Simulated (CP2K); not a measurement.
# GeH3Br (SMILES [GeH3][Br]): PM3

Aim: the vertical ionisation energy of GeH3Br at PM3, from 2 runs. 

The results are computed with CP2K 2026.2.

6 further runs of the same task are left out: 3 that didn't finish, 3 set aside as unsound or not needed.

**Experimental background.**

The values concern the free molecule in the gas phase, which has $C_{3v}$ symmetry and therefore three $a_1$ and three doubly degenerate $e$ fundamentals. A reference work on vibrational spectroscopy gives all six. The Ge–H stretches are at $2116\ \mathrm{cm^{-1}}$ ($\nu_1$, $a_1$) and $2127.0\ \mathrm{cm^{-1}}$ ($\nu_4$, $e$) [1]. The GeH$_3$ deformations follow at $833\ \mathrm{cm^{-1}}$ ($\nu_2$, $a_1$) and $871.4\ \mathrm{cm^{-1}}$ ($\nu_5$, $e$), and the GeH$_3$ rock at $578.1\ \mathrm{cm^{-1}}$ ($\nu_6$, $e$) [1]. The Ge–Br stretch is the lowest, at $305\ \mathrm{cm^{-1}}$ ($\nu_3$, $a_1$) [1]. These are observed fundamentals, not harmonic wavenumbers. The difference matters most for the two Ge–H stretches, where anharmonicity places the fundamental below the harmonic value by some tens of $\mathrm{cm^{-1}}$, more than the separation between the two modes.

For the Ge–Br bond length, one reference work gives $2.297\ \mathrm{Å}$ [2], and another gives $2.299\ \mathrm{Å}$, from microwave and infrared spectroscopy [3]. The two compiled values differ by only $0.002\ \mathrm{Å}$. They serve to check a calculated bond length to about a hundredth of an ångström, but not to decide between methods whose results differ by a few thousandths.

Sources

[1] a printed reference work, on vibrational frequencies of small polyatomic molecules
[2] a printed reference work, on bond lengths, covalent radii and electronegativity differences
[3] a printed reference work, on gas-phase molecular structures, bond lengths and angles

This is context; the session makes no direct comparison.

## (1) The molecule

GeH3Br has 5 atoms, charge 0, and is taken as a singlet. SMILES: `[GeH3][Br]`. The coordinates come from a PBE0-D4/def2-TZVP relaxation.

Bond lengths: Ge1–Br2 2.308 Å, Ge1–H3 1.531 Å, Ge1–H4 1.532 Å, Ge1–H5 1.531 Å. Angles: Br2–Ge1–H3 107.2°, Br2–Ge1–H4 107.2°, Br2–Ge1–H5 107.2°, H3–Ge1–H4 111.7°, H3–Ge1–H5 111.7°, H4–Ge1–H5 111.6°.

## (2) The energy at PM3

molecule.pdb

```
HETATM    1 Ge   MOL A   1       0.139   0.014  -0.129  1.00  0.00          GE
HETATM    2 Br   MOL A   1      -1.548  -0.152   1.438  1.00  0.00          BR
HETATM    3 H    MOL A   1       0.128   1.452  -0.655  1.00  0.00           H
HETATM    4 H    MOL A   1      -0.172  -0.996  -1.238  1.00  0.00           H
HETATM    5 H    MOL A   1       1.453  -0.317   0.584  1.00  0.00           H
END
```

calc.inp

```
&GLOBAL
   PROJECT_NAME calc
   RUN_TYPE ENERGY
   PRINT_LEVEL MEDIUM
&END GLOBAL

&FORCE_EVAL
   METHOD QUICKSTEP
   &DFT
      &QS
         METHOD PM3
         EPS_DEFAULT 1.0E-10
         &SE
            &COULOMB
               CUTOFF [angstrom] 50
               RC_RANGE [angstrom] 0
            &END COULOMB
            &EXCHANGE
               CUTOFF [angstrom] 50
               RC_RANGE [angstrom] 0
            &END EXCHANGE
         &END SE
      &END QS
      &POISSON
         PERIODIC NONE
         POISSON_SOLVER ANALYTIC
      &END POISSON
      &SCF
         SCF_GUESS ATOMIC
         EPS_SCF 1.0E-07
         MAX_SCF 80
         ADDED_MOS 8
         &DIAGONALIZATION
            ALGORITHM STANDARD
         &END DIAGONALIZATION
         &MIXING
            METHOD DIRECT_P_MIXING
            ALPHA 0.4
         &END MIXING
      &END SCF
      &PRINT
         &MOMENTS
            PERIODIC F
            REFERENCE COM
            MAX_MOMENT 1
         &END MOMENTS
         &MO ON
            ENERGIES T
            OCCUPATION_NUMBERS T
            NDIGITS 6
            &EACH
               QS_SCF 0
            &END EACH
            ADD_LAST NUMERIC
         &END MO
         &HIRSHFELD OFF
         &END HIRSHFELD
      &END PRINT
   &END DFT
   &SUBSYS
      &CELL
         ABC 11 10.4 10.7
         PERIODIC NONE
      &END CELL
      &TOPOLOGY
         COORD_FILE_NAME molecule.pdb
         COORD_FILE_FORMAT PDB
         CONN_FILE_FORMAT OFF
         &CENTER_COORDINATES
         &END CENTER_COORDINATES
      &END TOPOLOGY
   &END SUBSYS
&END FORCE_EVAL
```

The run is started by

```sh
OMP_NUM_THREADS=1 cp2k.psmp -i calc.inp -o calc.out
```

The log of the run (excerpt; [...] marks lines left out):

```text
CP2K| version string:                                       CP2K version 2026.2
[...]
 GLOBAL| Method name                                                        CP2K
[...]
 GLOBAL| Run type                                                         ENERGY
[...]
 *** WARNING in qs_environment.F:2210 :: More added MOs requested than     ***
 *** available. The full set of unoccupied MOs will be used. Use           ***
 *** 'ADDED_MOS -1' to always use all available MOs and to get rid of this ***
[...]
                             - Atoms:                                          5
[...]
                             - Spherical basis functions:                     11
[...]
 Number of electrons:                                                         14
[...]
     1 P_Mix/Diag. 0.40E+00    0.0     0.78166275       -16.2954967165 -1.63E+01
[...]
    24 DIIS/Diag.  0.28E-07    0.0     0.00000005       -17.9080402386 -3.91E-14
  *** SCF run converged in    24 steps ***
  Core-core repulsion energy [eV]:                            325.52912296197246
  Core Hamiltonian energy [eV]:                              -803.13818546537550
  Two-electron integral energy [eV]:                          -19.38698909505669
  Electronic energy [eV]:                                    -812.83168001290380
  Total energy [eV]:                                         -487.30255705093128
  Atomic reference energy [eV]:                               487.59417281763541
  Heat of formation [kcal/mol]:                                 6.72481986942150
[...]
 SE_DIPOLE| Moment [Debye]         -2.15825058      -0.21176235       2.00554961
 SE_DIPOLE| Derivative [a.u.]       0.00000000       0.00000000       0.00000000
 ENERGY| Total FORCE_EVAL ( QS ) energy [hartree]            -17.908040238590104
[...]
```

Wall time 0.22 s (1 thread of Arm Neoverse V2, shared host).

## (3) The doublet cation at the same level

molecule.pdb is that of step 2.

mol.inp

```
&GLOBAL
    PROJECT mol
    RUN_TYPE ENERGY
    PRINT_LEVEL MEDIUM
&END GLOBAL

&FORCE_EVAL
    METHOD Quickstep
    &DFT
        CHARGE 1
        MULTIPLICITY 2
        SPIN_POLARIZED T
        &QS
            METHOD PM3
            EPS_DEFAULT 1.0E-10
            &SE
                &COULOMB
                    CUTOFF [angstrom] 50
                    RC_RANGE [angstrom] 0
                &END COULOMB
                &EXCHANGE
                    CUTOFF [angstrom] 50
                    RC_RANGE [angstrom] 0
                &END EXCHANGE
            &END SE
        &END QS
        # isolated system
        &POISSON
            PERIODIC NONE
            POISSON_SOLVER ANALYTIC
        &END POISSON
        # self-consistent field
        &SCF
            SCF_GUESS ATOMIC
            EPS_SCF 1.0E-07
            MAX_SCF 40
            &OT
                MINIMIZER CG
                PRECONDITIONER FULL_SINGLE_INVERSE
            &END OT
            &OUTER_SCF
                EPS_SCF 1.0E-07
                MAX_SCF 10
            &END OUTER_SCF
        &END SCF
        # extra output
        &PRINT
            &MOMENTS
                PERIODIC F
                REFERENCE COM
                MAX_MOMENT 1
            &END MOMENTS
            &MO_CUBES
                NLUMO 3
                NHOMO -1
                WRITE_CUBE F
            &END MO_CUBES
            &HIRSHFELD OFF
            &END HIRSHFELD
        &END PRINT
    &END DFT
    &SUBSYS
        # box in angstrom
        &CELL
            ABC 11 10.4 10.7
            PERIODIC NONE
        &END CELL
        &TOPOLOGY
            COORD_FILE_NAME molecule.pdb
            COORD_FILE_FORMAT PDB
            CONN_FILE_FORMAT OFF
            &CENTER_COORDINATES
            &END CENTER_COORDINATES
        &END TOPOLOGY
    &END SUBSYS
&END FORCE_EVAL
```

The run is started by

```sh
OMP_NUM_THREADS=1 cp2k.psmp -i mol.inp > mol.out 2>&1
```

The log of the run (excerpt; [...] marks lines left out):

```text
CP2K| version string:                                       CP2K version 2026.2
[...]
 GLOBAL| Method name                                                        CP2K
[...]
 GLOBAL| Run type                                                         ENERGY
[...]
                             - Atoms:                                          5
[...]
                             - Spherical basis functions:                     11
[...]
 Number of electrons:                                                          7
[...]
     1 OT CG       0.80E-01    0.0     0.15599937       -16.2687191752 -1.63E+01
[...]
    28 OT CG       0.85E+00    0.0     0.00000009       -17.5044352063 -1.45E-12
  *** SCF run converged in    28 steps ***
  Core-core repulsion energy [eV]:                            325.52912296197246
  Core Hamiltonian energy [eV]:                              -745.02469604332737
  Two-electron integral energy [eV]:                         -113.64866501856091
  Electronic energy [eV]:                                    -801.84902855260771
  Total energy [eV]:                                         -476.31990559063524
  Atomic reference energy [eV]:                               487.59417281763541
  Heat of formation [kcal/mol]:                               259.99079925687050
[...]
 SE_DIPOLE| Moment [Debye]         -0.23330145       0.12264019       0.27515445
 SE_DIPOLE| Derivative [a.u.]       0.00000000       0.00000000       0.00000000
 *** WARNING in qs_scf_post_se.F:140 :: Printing of MO cube files not ***
 *** implemented for Semi-Empirical method.                           ***
 ENERGY| Total FORCE_EVAL ( QS ) energy [hartree]            -17.504435206292200
[...]
```

Wall time 2 s (1 thread of Arm Neoverse V2, shared host).

## (4) Summary of results

At PM3:

```
                                          quantity           value
                      singlet GeH3Br: total energy    -17.90804 Eh
                     singlet GeH3Br: dipole moment          2.95 D
                       singlet GeH3Br: HOMO energy       -11.48 eV
                       singlet GeH3Br: LUMO energy        -1.97 eV
                     singlet GeH3Br: HOMO–LUMO gap         9.52 eV
                 singlet GeH3Br: heat of formation    6.7 kcal/mol
                      doublet cation: total energy    -17.50444 Eh
                 doublet cation: heat of formation  260.0 kcal/mol
vertical ionisation energy (to the doublet cation)       10.983 eV
```

What this shows: The vertical ionisation energy comes to 10.98 eV (253 kcal/mol).
